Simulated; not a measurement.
# Sc (hcp): from the first guess to the electronic structure

What volume does Sc (hcp) take, and is it a metal or an insulator at this level? The pressure is brought towards zero step by step, and the electronic structure follows.

Method: DFT PBE, scalar-relativistic, plane waves, PAW.

**What was measured.**

The values for scandium metal are compiled ones from reference works, suited to a general check of a calculation rather than a fine test. The hexagonal cell has a = 3.31 Å [1] and c = 5.274 ± 0.002 Å, the latter from diffraction data for the α phase [2]. The density is given as 2.992 g/cm³ for the hcp metal [5] and as 2.99 g/cm³ in two other compilations [6, 7], one of them specifying 20 °C [6].

The cohesive energy, from the solid to neutral ground-state atoms at 0 K, is 3.90 eV/atom [8]; a value of 89.9 kcal/mol [10] is the same energy in other units. The enthalpy of atomization at 298.15 K is 377.8 kJ/mol [9], and the same figure is tabulated as the standard enthalpy of sublimation to the monatomic gas [12]. This enthalpy includes the difference in heat content between gas and crystal, which raises it by about 2 kJ/mol over the 0 K energy. A static calculation that omits the zero-point motion of the lattice should give a cohesive energy larger than the 0 K value by roughly 0.03 eV/atom.

The standard entropy at 298 K is 34.6 J/(mol K) [4], and the temperature coefficient of the chemical potential, with its sign reversed, gives 34.64 J/(mol K) [3]. The transition from α to β scandium takes up 4.00 kJ/mol [4]; it occurs at high temperature, near 1600 K, where the metal becomes body-centred cubic, so this enthalpy is not the static energy difference between the two structures.

The quadrupole coupling e²Qq of ⁴⁵Sc in the metal, measured by NMR at room temperature, is 2.02 MHz [11]. Comparison with a computed electric field gradient also requires the nuclear quadrupole moment of ⁴⁵Sc.

Sources

[1] a printed reference work, on periodic table of element crystal structure data
[2] a printed reference work, on crystal structures and lattice constants of metals
[3] a printed reference work, on table of chemical potentials and temperature coefficients
[4] a printed reference work, on thermodynamic properties of rare-earth metals
[5] a printed reference work, on physical and magnetic constants of rare-earth metals
[6] a printed reference work, on unit conversions and physical properties of metals
[7] a printed reference work, on physical constants of elements and inorganic compounds
[8] a printed reference work, on covalent crystals and cohesive energies of elements
[9] a printed reference work, on atomization energies and heats of formation in teaching
[10] a printed reference work, on crystal bonding, cohesive energies and elasticity of elements
[11] a printed reference work, on nuclear quadrupole resonance data for metal compounds
[12] a printed reference work, on standard thermodynamic properties of inorganic substances

Compared below:

A printed reference work, data compilation reports, for a bulk crystal of Sc: lattice constant a 3.31 Å; lattice constant c 5.274 ± 0.002 Å.

The runs below are set against these values where they give the same quantity.

## (1) The structure to begin with

Symmetry: P6_3/mmc, No. 194, hexagonal system. Conventional cell: a = 3.310 Å, b = 3.310 Å, c = 5.276 Å, α = 90.00°, β = 90.00°, γ = 120.00°. Around Sc (site symmetry -6m2) lie 12 Sc at 3.26 to 3.31 Å.

As a file:

```cif
data_structure
_symmetry_space_group_name_H-M 'P6_3/mmc'
_symmetry_Int_Tables_number 194
_cell_length_a 3.3100
_cell_length_b 3.3100
_cell_length_c 5.2761
_cell_angle_alpha 90.000
_cell_angle_beta 90.000
_cell_angle_gamma 120.000
_cell_volume 50.06
loop_
_atom_site_label
_atom_site_type_symbol
_atom_site_symmetry_multiplicity
_atom_site_Wyckoff_symbol
_atom_site_fract_x
_atom_site_fract_y
_atom_site_fract_z
_atom_site_occupancy
Sc1 Sc 2 d 0.33333 0.66667 0.75000 1
```

## (2) Relaxing cell and atoms

Input file input.yaml:

```yaml
crystal:
  lattice:
    - [3.31, 0.0, 0.0]
    - [-1.655, 2.8665440865, 0.0]
    - [0.0, 0.0, 5.27614]
  atoms:
    - { symbol: Sc, position: [0.3333333333, 0.6666666667, 0.75] }
    - { symbol: Sc, position: [0.6666666667, 0.3333333333, 0.25] }
basis:
  ecutwfc: 420
  ecutrho_ratio: 4
kpoints:
  mp_grid: { grid: [14, 14, 8] }
hamiltonian:
  xc: pbe
scf:
  occupations: { method: gaussian, width: 0.05 }
output:
  forces: true
  stress: true
  eigenvalues: true
relax:
  f_tol: 0.01
  max_steps: 60
  cell: { stress_tol: 0.04 }
```

The log of the run:

```text
Warning: RAYON_NUM_THREADS=2 ignored (pool sized by the plan → 2); use --threads N
Engine: dft, aarch64-unknown-linux-gnu
Pseudopotentials: kind: paw
Pseudopotential: Sc, paw, valence charge 11, recommended cutoff 420 eV (normal), Sc.paw
Functional definition: PBE
  parameter kappa = 0.804
  parameter beta = 0.06672455060314922
  exchange = pbe_x(kappa = kappa, mu = beta*pi^2/3)
  correlation = pbe_c(beta = beta)
Crystal: 2 atoms, lattice volume = 50.061 Å³
Basis set: ecut = 420 eV, 989 PW (Γ), exchange–correlation on 48×48×72 points (8 copies of the dense FFT grid, shifted against one another)
Bands: 15, of which v1, the nominal top of the filled ones, is band 11 counted from 1 (10 counted from 0)
Symmetry: 24 space group operations
Space group: P63/mmc (ITA 194), of the structure as read, at distance tolerance 3.7e-5 Å
k-points: 120 of 1568
Non-local potential: Sc, projectors of the file, l = 0: 3, l = 1: 2, l = 2: 3, l = 3: 1
PAW form: soft (Blöchl's): semilocal exchange-correlation on the pseudo side does not see the compensation charge
PAW one-centre angular grid: Sc, 590 points (default); XC on 64 Gauss nodes
Initial density: superposition of atomic densities (neutral atoms: chi_scale 0, normalization atom), corrected by the library's trained network
Initial wavefunctions: pseudopotential atomic-orbital guess
Functional: x = pbe(κ = 0.804, μ = 0.2195149727645171), c = pbe(β = 0.06672455060314922)
SCF iter   1: F=—  HF=-4271.614678 eV  |F-HF|=—  |Δ(HF+E_count)|=         —  Δρ=2.02e-3  dr2=2.06e-3  ethr=1.77e-3  ⟨swp⟩=3.3  Hψ=7534  notcnv=0
preconditioner: auto → none  [metal: Δε(μ)=0.011 eV  Ē_g=2.467 eV  σ=0.050 eV  W_gap=0.13  n_scr=8 (ndim 8)  ℏωp=12.9 eV  f_vac=0.000  D(μ)=3.56/eV (n_scr^D=36)  sad-step TF]
SCF iter   2: F=—  HF=-4271.613924 eV  |F-HF|=—  |Δ(HF+E_count)|=   7.55e-4  Δρ=1.24e-3  dr2=8.85e-4  ethr=9.34e-6  ⟨swp⟩=1.0  Hψ=2788  notcnv=0
SCF iter   3: F=—  HF=-4271.613902 eV  |F-HF|=—  |Δ(HF+E_count)|=   2.11e-5  Δρ=1.11e-4  dr2=4.91e-6  ethr=4.02e-6  ⟨swp⟩=2.0  Hψ=2129  notcnv=0
SCF iter   4: F=—  HF=-4271.613875 eV  |F-HF|=—  |Δ(HF+E_count)|=   2.72e-5  Δρ=2.46e-5  dr2=2.61e-7  ethr=2.23e-8  ⟨swp⟩=2.4  Hψ=2960  notcnv=0
iter 5 did not close the SCF: its close was put off for the readings that it lacked (scf_convergence_deferred on its scf_iter line)
SCF iter   5: F=-4271.613875 eV  HF=-4271.613875 eV  |F-HF|=9.35e-10  |Δ(HF+E_count)|=   1.81e-8  Δρ=5.29e-6  dr2=7.92e-9  ethr=1.19e-9  ⟨swp⟩=2.1  Hψ=2850  notcnv=0
SCF iter   6: F=-4271.613875 eV  HF=-4271.613875 eV  |F-HF|=1.54e-10  |Δ(HF+E_count)|=   2.81e-9  Δρ=7.32e-7  dr2=1.61e-10  ethr=3.60e-11  ⟨swp⟩=1.4  Hψ=5735  notcnv=0
SCF 1 converged in 6 iterations: F = -4271.613875 eV  dr2 = 1.61e-10
relax step   1: F+E_penalty+E_count = -4271.61387530 eV  Δ(F+E_penalty+E_count) = +0.000e0 eV  max|allowed force component| = 5.089e-17 eV/Å  Δτ_max = 0.0000 Å  P = -0.820 GPa  Ω = 50.061 Å³  (6 SCF iters, dr2 threshold 1.00e-7 eV, accepted)
Crystal: 2 atoms, lattice volume = 49.115 Å³
Basis set: ecut = 420 eV, 965 PW (Γ), exchange–correlation on 48×48×72 points (8 copies of the dense FFT grid, shifted against one another)
Initial density: handed on by an earlier stage of this run
Initial wavefunctions: those handed on with the density
iter 1 solved again at ethr=4.42e-7 eV; its pass at ethr=3.10e-3 eV (dr2=9.73e-5 eV) is discarded
SCF iter   1: F=—  HF=-4271.620217 eV  |F-HF|=—  |Δ(HF+E_count)|=         —  Δρ=5.59e-4  dr2=1.06e-4  ethr=4.42e-7  ⟨swp⟩=2.1  Hψ=13476  notcnv=0
preconditioner: auto → none  [metal: Δε(μ)=0.025 eV  Ē_g=2.500 eV  σ=0.050 eV  W_gap=0.27  n_scr=8 (ndim 8)  ℏωp=13.0 eV  f_vac=0.000  D(μ)=3.69/eV (n_scr^D=36)]
SCF iter   2: F=—  HF=-4271.620191 eV  |F-HF|=—  |Δ(HF+E_count)|=   2.57e-5  Δρ=2.68e-4  dr2=2.00e-5  ethr=4.42e-7  ⟨swp⟩=1.0  Hψ=1805  notcnv=0
SCF iter   3: F=—  HF=-4271.620203 eV  |F-HF|=—  |Δ(HF+E_count)|=   1.16e-5  Δρ=3.81e-5  dr2=4.74e-7  ethr=9.11e-8  ⟨swp⟩=2.0  Hψ=2091  notcnv=0
iter 4 did not close the SCF: its close was put off for the readings that it lacked (scf_convergence_deferred on its scf_iter line)
SCF iter   4: F=-4271.620203 eV  HF=-4271.620203 eV  |F-HF|=8.71e-9  |Δ(HF+E_count)|=   1.15e-7  Δρ=5.67e-6  dr2=1.25e-8  ethr=2.15e-9  ⟨swp⟩=2.3  Hψ=2958  notcnv=0
iter 5 did not close the SCF: its close was put off for the readings that it lacked (scf_convergence_deferred on its scf_iter line)
SCF iter   5: F=-4271.620203 eV  HF=-4271.620203 eV  |F-HF|=4.27e-11  |Δ(HF+E_count)|=   2.98e-9  Δρ=6.38e-7  dr2=1.05e-10  ethr=5.69e-11  ⟨swp⟩=2.1  Hψ=3062  notcnv=0
SCF iter   6: F=-4271.620203 eV  HF=-4271.620203 eV  |F-HF|=1.82e-12  |Δ(HF+E_count)|=  5.37e-11  Δρ=9.67e-8  dr2=1.24e-12  ethr=1.00e-12  ⟨swp⟩=1.0  Hψ=4381  notcnv=0
SCF 2 converged in 6 iterations: F = -4271.620203 eV  dr2 = 1.24e-12
relax step   2: F+E_penalty+E_count = -4271.62020264 eV  Δ(F+E_penalty+E_count) = -6.327e-3 eV  max|allowed force component| = 6.476e-17 eV/Å  Δτ_max = 0.0000 Å  P = +0.131 GPa  Ω = 49.115 Å³  energy of the carried Pulay correction = +1.375e-4 eV  (6 SCF iters, dr2 threshold 2.00e-7 eV, accepted)
Crystal: 2 atoms, lattice volume = 49.230 Å³
iter 1 solved again at ethr=5.69e-8 eV; its pass at ethr=3.10e-3 eV (dr2=1.25e-5 eV) is discarded
SCF iter   1: F=—  HF=-4271.620590 eV  |F-HF|=—  |Δ(HF+E_count)|=         —  Δρ=2.05e-4  dr2=1.53e-5  ethr=5.69e-8  ⟨swp⟩=2.8  Hψ=13203  notcnv=0
preconditioner: auto → none  [metal: Δε(μ)=0.018 eV  Ē_g=2.499 eV  σ=0.050 eV  W_gap=0.20  n_scr=8 (ndim 8)  ℏωp=13.0 eV  f_vac=0.000  D(μ)=3.72/eV (n_scr^D=36)]
SCF iter   2: F=—  HF=-4271.620545 eV  |F-HF|=—  |Δ(HF+E_count)|=   4.52e-5  Δρ=9.07e-5  dr2=2.54e-6  ethr=5.69e-8  ⟨swp⟩=2.0  Hψ=2026  notcnv=0
iter 3 did not close the SCF: its close was put off for the readings that it lacked (scf_convergence_deferred on its scf_iter line)
SCF iter   3: F=-4271.620546 eV  HF=-4271.620546 eV  |F-HF|=2.79e-8  |Δ(HF+E_count)|=   7.70e-7  Δρ=1.48e-5  dr2=6.26e-8  ethr=1.15e-8  ⟨swp⟩=2.0  Hψ=2060  notcnv=0
iter 4 did not close the SCF: its close was put off for the readings that it lacked (scf_convergence_deferred on its scf_iter line)
SCF iter   4: F=-4271.620546 eV  HF=-4271.620546 eV  |F-HF|=1.60e-9  |Δ(HF+E_count)|=   3.34e-8  Δρ=2.56e-6  dr2=2.75e-9  ethr=2.85e-10  ⟨swp⟩=2.7  Hψ=2991  notcnv=0
iter 5 did not close the SCF: its close was put off for the readings that it lacked (scf_convergence_deferred on its scf_iter line)
SCF iter   5: F=-4271.620546 eV  HF=-4271.620546 eV  |F-HF|=6.37e-12  |Δ(HF+E_count)|=  4.43e-10  Δρ=1.95e-7  dr2=9.50e-12  ethr=1.25e-11  ⟨swp⟩=2.3  Hψ=3015  notcnv=0
SCF iter   6: F=-4271.620546 eV  HF=-4271.620546 eV  |F-HF|=0.00e0  |Δ(HF+E_count)|=  5.46e-12  Δρ=3.19e-8  dr2=1.27e-13  ethr=1.00e-12  ⟨swp⟩=1.0  Hψ=4092  notcnv=0
SCF 3 converged in 6 iterations: F = -4271.620546 eV  dr2 = 1.27e-13
relax step   3: F+E_penalty+E_count = -4271.62054581 eV  Δ(F+E_penalty+E_count) = -3.432e-4 eV  max|allowed force component| = 9.483e-17 eV/Å  Δτ_max = 0.0000 Å  P = -0.014 GPa  Ω = 49.230 Å³  energy of the carried Pulay correction = +1.197e-4 eV  (6 SCF iters, dr2 threshold 2.00e-7 eV, accepted)
Crystal: 2 atoms, lattice volume = 49.222 Å³
iter 1 solved again at ethr=1.77e-9 eV; its pass at ethr=3.10e-3 eV (dr2=3.89e-7 eV) is discarded
SCF iter   1: F=—  HF=-4271.620614 eV  |F-HF|=—  |Δ(HF+E_count)|=         —  Δρ=4.18e-5  dr2=5.95e-7  ethr=1.77e-9  ⟨swp⟩=3.2  Hψ=12985  notcnv=0
preconditioner: auto → none  [metal: Δε(μ)=0.024 eV  Ē_g=2.499 eV  σ=0.050 eV  W_gap=0.26  n_scr=8 (ndim 8)  ℏωp=13.0 eV  f_vac=0.000  D(μ)=3.71/eV (n_scr^D=36)]
SCF iter   2: F=—  HF=-4271.620569 eV  |F-HF|=—  |Δ(HF+E_count)|=   4.50e-5  Δρ=1.85e-5  dr2=1.01e-7  ethr=1.77e-9  ⟨swp⟩=2.1  Hψ=2274  notcnv=0
iter 3 did not close the SCF: its close was put off for the readings that it lacked (scf_convergence_deferred on its scf_iter line)
SCF iter   3: F=-4271.620569 eV  HF=-4271.620569 eV  |F-HF|=1.26e-9  |Δ(HF+E_count)|=   3.36e-8  Δρ=2.90e-6  dr2=2.26e-9  ethr=4.57e-10  ⟨swp⟩=2.1  Hψ=2158  notcnv=0
iter 4 did not close the SCF: its close was put off for the readings that it lacked (scf_convergence_deferred on its scf_iter line)
SCF iter   4: F=-4271.620569 eV  HF=-4271.620569 eV  |F-HF|=6.46e-11  |Δ(HF+E_count)|=   1.44e-9  Δρ=4.58e-7  dr2=8.92e-11  ethr=1.03e-11  ⟨swp⟩=2.6  Hψ=2920  notcnv=0
iter 5 did not close the SCF: its close was put off for the readings that it lacked (scf_convergence_deferred on its scf_iter line)
SCF iter   5: F=-4271.620569 eV  HF=-4271.620569 eV  |F-HF|=0.00e0  |Δ(HF+E_count)|=  2.27e-11  Δρ=3.94e-8  dr2=4.12e-13  ethr=1.00e-12  ⟨swp⟩=2.7  Hψ=2971  notcnv=0
SCF iter   6: F=-4271.620569 eV  HF=-4271.620569 eV  |F-HF|=9.09e-13  |Δ(HF+E_count)|=  9.09e-13  Δρ=6.44e-9  dr2=4.61e-15  ethr=1.00e-12  ⟨swp⟩=1.0  Hψ=4081  notcnv=0
SCF 4 converged in 6 iterations: F = -4271.620569 eV  dr2 = 4.61e-15
relax step   4: F+E_penalty+E_count = -4271.62056888 eV  Δ(F+E_penalty+E_count) = -2.307e-5 eV  max|allowed force component| = 4.626e-17 eV/Å  Δτ_max = 0.0000 Å  P = -0.002 GPa  Ω = 49.222 Å³  energy of the carried Pulay correction = +1.211e-4 eV  (6 SCF iters, dr2 threshold 1.28e-8 eV, accepted)
Initial wavefunctions: pseudopotential atomic-orbital guess (no wavefunctions were taken with the density)
iter 1 solved again at ethr=1.03e-9 eV; its pass at ethr=3.10e-3 eV (dr2=2.28e-7 eV) is discarded
SCF iter   1: F=—  HF=-4271.620492 eV  |F-HF|=—  |Δ(HF+E_count)|=         —  Δρ=3.32e-5  dr2=6.61e-8  ethr=1.03e-9  ⟨swp⟩=3.0  Hψ=12570  notcnv=0
SCF iter   2: F=—  HF=-4271.620447 eV  |F-HF|=—  |Δ(HF+E_count)|=   4.49e-5  Δρ=1.64e-5  dr2=1.54e-8  ethr=3.01e-10  ⟨swp⟩=2.2  Hψ=3029  notcnv=0
SCF iter   3: F=—  HF=-4271.620447 eV  |F-HF|=—  |Δ(HF+E_count)|=   3.70e-8  Δρ=1.05e-6  dr2=2.29e-10  ethr=7.02e-11  ⟨swp⟩=2.5  Hψ=3029  notcnv=0
iter 4 did not close the SCF: its close was put off for the readings that it lacked (scf_convergence_deferred on its scf_iter line)
SCF iter   4: F=-4271.620447 eV  HF=-4271.620447 eV  |F-HF|=1.09e-11  |Δ(HF+E_count)|=  1.01e-10  Δρ=2.54e-7  dr2=7.26e-12  ethr=1.04e-12  ⟨swp⟩=2.2  Hψ=2934  notcnv=0
iter 5 did not close the SCF: its close was put off for the readings that it lacked (scf_convergence_deferred on its scf_iter line)
SCF iter   5: F=-4271.620447 eV  HF=-4271.620447 eV  |F-HF|=0.00e0  |Δ(HF+E_count)|=  1.09e-11  Δρ=4.23e-8  dr2=1.98e-13  ethr=1.00e-12  ⟨swp⟩=1.0  Hψ=1800  notcnv=0
iter 6 did not close the SCF: its close was put off for the readings that it lacked (scf_convergence_deferred on its scf_iter line)
SCF iter   6: F=-4271.620447 eV  HF=-4271.620447 eV  |F-HF|=9.09e-13  |Δ(HF+E_count)|=  1.82e-12  Δρ=3.13e-9  dr2=1.46e-15  ethr=1.00e-12  ⟨swp⟩=1.0  Hψ=1800  notcnv=0
iter 7 did not close the SCF: its close was put off for the readings that it lacked (scf_convergence_deferred on its scf_iter line)
SCF iter   7: F=-4271.620447 eV  HF=-4271.620447 eV  |F-HF|=0.00e0  |Δ(HF+E_count)|=  9.09e-13  Δρ=2.46e-10  dr2=1.22e-17  ethr=1.00e-12  ⟨swp⟩=1.0  Hψ=1800  notcnv=0
SCF iter   8: F=-4271.620447 eV  HF=-4271.620447 eV  |F-HF|=1.82e-12  |Δ(HF+E_count)|=  9.09e-13  Δρ=4.82e-11  dr2=2.54e-19  ethr=1.00e-12  ⟨swp⟩=1.0  Hψ=4080  notcnv=0
SCF 5 converged in 8 iterations: F = -4271.620447 eV  dr2 = 2.54e-19
relax step   5: F+E_penalty+E_count = -4271.62044737 eV  Δ(F+E_penalty+E_count) = +1.215e-4 eV  max|allowed force component| = 5.551e-17 eV/Å  Δτ_max = 0.0000 Å  P = -0.002 GPa  Ω = 49.222 Å³  stress off target by 5.33e-3 GPa  SCF on the basis re-selected at this cell (its energy is not comparable with the rows above)  (8 SCF iters)
basis re-selected at this cell: Δ(F+E_penalty+E_count) = +1.215e-4 eV, ΔP = -0.000 GPa vs the last step (what re-selecting the basis moved, of the pressure what is left beyond the Pulay correction that the steps carried, after the strain that the cell walked since its last selection, with what the two solves' SCF thresholds leave and, on support functions, any second-order correction that the steps lacked; it is no measure of the basis error at this ecutwfc). This SCF's stress stands 5.33e-3 GPa from its target on what of the cell is left free (relax.cell.stress_tol is 4.00e-2 GPa) and its largest allowed force component is 5.55e-17 eV/Å (relax.f_tol is 1.00e-2 eV/Å): within both
SCF converged after 8 iterations
Free energy (F): -4271.620447 eV
Harris-Foulkes:  -4271.620447 eV  (|F-HF|=1.82e-12)
Internal energy: -4271.615809 eV  (E = F + TS)
E sigma→0 (E₀):  -4271.618128 eV
Entropy (-TS):   -0.004639 eV (-2.319 meV/atom)
Fermi energy:    9.277348 eV
--- Per-component energies (eV) ---
  E_band       = -337.095540
  E_kinetic    = 520.607233
  E_local      = -1685.857340  (includes V_loc(G=0)·N_el)
  E_nonlocal   = 166.446371
  E_hartree    = 575.638666
  E_xc         = -208.084027
  E_vxc        = -257.521855  (∫ρ·V_xc dr)
  E_paw        = -1910.941917  (= ΣΔE_a)
  E_vpaw       = -232.047301  (= ΣTr[D̂ρ^β])
  E_aug_tail   = 0.000020  (compensation charges beyond the density's cutoff)
  E_ewald      = -1729.424814
  E_smearing   = -0.004639  (= −TS)
  E_closure    = -0.000000  (closes the sum)
  Σ components = -4271.620447   (vs F -4271.620447, Δ=0.00e0)
--- Forces (eV/Å), atoms counted from 1 ---
  atom   1  Sc    -0.00000000     0.00000000     0.00000000
  atom   2  Sc     0.00000000    -0.00000000    -0.00000000
  max |Σ_I F_I| component: 5.55e-17 eV/Å
--- Stress (GPa, compression-positive) ---
       -0.000665      -0.000000      -0.000000
       -0.000000      -0.000665      -0.000000
       -0.000000      -0.000000      -0.005330
  P = ⅓ Tr σ = -0.0022 GPa (-0.022 kbar)
--- Band table (eV; the first three rows and the last of 120) ---
  k-point 0: bands = ["-40.1395", "-40.0676", "-18.9670", "-18.6248", "-18.6248", "-18.5572", "-18.5572", "-18.5276", "4.1480", "7.6431", "9.8973", "10.8649", "10.8649", "11.1361", "11.3176"]
  k-point 1: bands = ["-40.1368", "-40.0704", "-18.9508", "-18.6222", "-18.6222", "-18.5598", "-18.5598", "-18.5449", "4.2542", "7.4942", "9.8532", "10.8083", "10.8083", "11.0645", "11.2506"]
  k-point 2: bands = ["-40.1290", "-40.0782", "-18.9046", "-18.6149", "-18.6149", "-18.5940", "-18.5672", "-18.5672", "4.5657", "7.0490", "9.8443", "10.7294", "10.7294", "10.8636", "11.0907"]
  k-point 119: bands = ["-40.0677", "-40.0677", "-18.8790", "-18.8790", "-18.7630", "-18.7630", "-18.6017", "-18.6017", "8.7165", "8.7165", "9.2818", "9.2818", "9.5379", "9.5379", "11.6636"]
--- Relaxed structure (4 steps of the walk, 4 accepted, 1 SCFs on fresh bases) ---
  F+E_penalty+E_count = -4271.62044737 eV   max|allowed force component| = 5.551e-17 eV/Å   (the final SCF, on the basis selected at the relaxed cell)
  cell:  # Å, volume = 49.2220 Å³
    - [3.3188600315651247, 1.2396089634660871e-33, -3.171092697238828e-34]
    - [-1.6594300157825623, 2.874217098940222, 4.5814519852348405e-34]
    - [-6.892802399211884e-34, 6.433282239264424e-34, 5.160013535059576]
  atoms:
    - { symbol: Sc, position: [0.33333333333333337, 0.6666666666666667, 0.7499999999999999] }
    - { symbol: Sc, position: [0.6666666666666667, 0.33333333333333337, 0.24999999999999997] }
```

Run time: 13 s. Hardware: 2 threads of an Arm CPU, shared host; peak memory 0.38 GiB.

How the relaxation went:

```csv
step,energy from step 1 (meV/atom),largest force component (eV/Å),pressure (GPa),volume (Å³/atom)
1,0.0,0.000,-0.82,25.031
2,-3.2,0.000,0.13,24.557
3,-3.3,0.000,-0.01,24.615
4,-3.3,0.000,0.00,24.611
5,-3.3,0.000,0.00,24.611
```

Step 1 is the start. Step 5 repeats the geometry before it on a plane-wave basis chosen anew for the final cell, which shifts the energy by +0.1 meV/atom. The run keeps the 24 symmetry operations that it found, so it can't reach a distortion that breaks them.

Read off: volume 24.611 Å³/atom, pressure 0.00 GPa, metallic.

## (3) The cell, before and after

The cell before and after:

| cell as typed | before | after | change |
| --- | --- | --- | --- |
| a (Å) | 3.310 | 3.319 | +0.3 % |
| b (Å) | 3.310 | 3.319 | +0.3 % |
| c (Å) | 5.276 | 5.160 | -2.2 % |
| volume (Å³/atom) | 25.031 | 24.611 | -1.7 % |
| shortest distance (Å) | 3.258 | 3.214 | -1.3 % |
| space group | P6_3/mmc | P6_3/mmc | same |

(Part 1 of 2 ends here.)
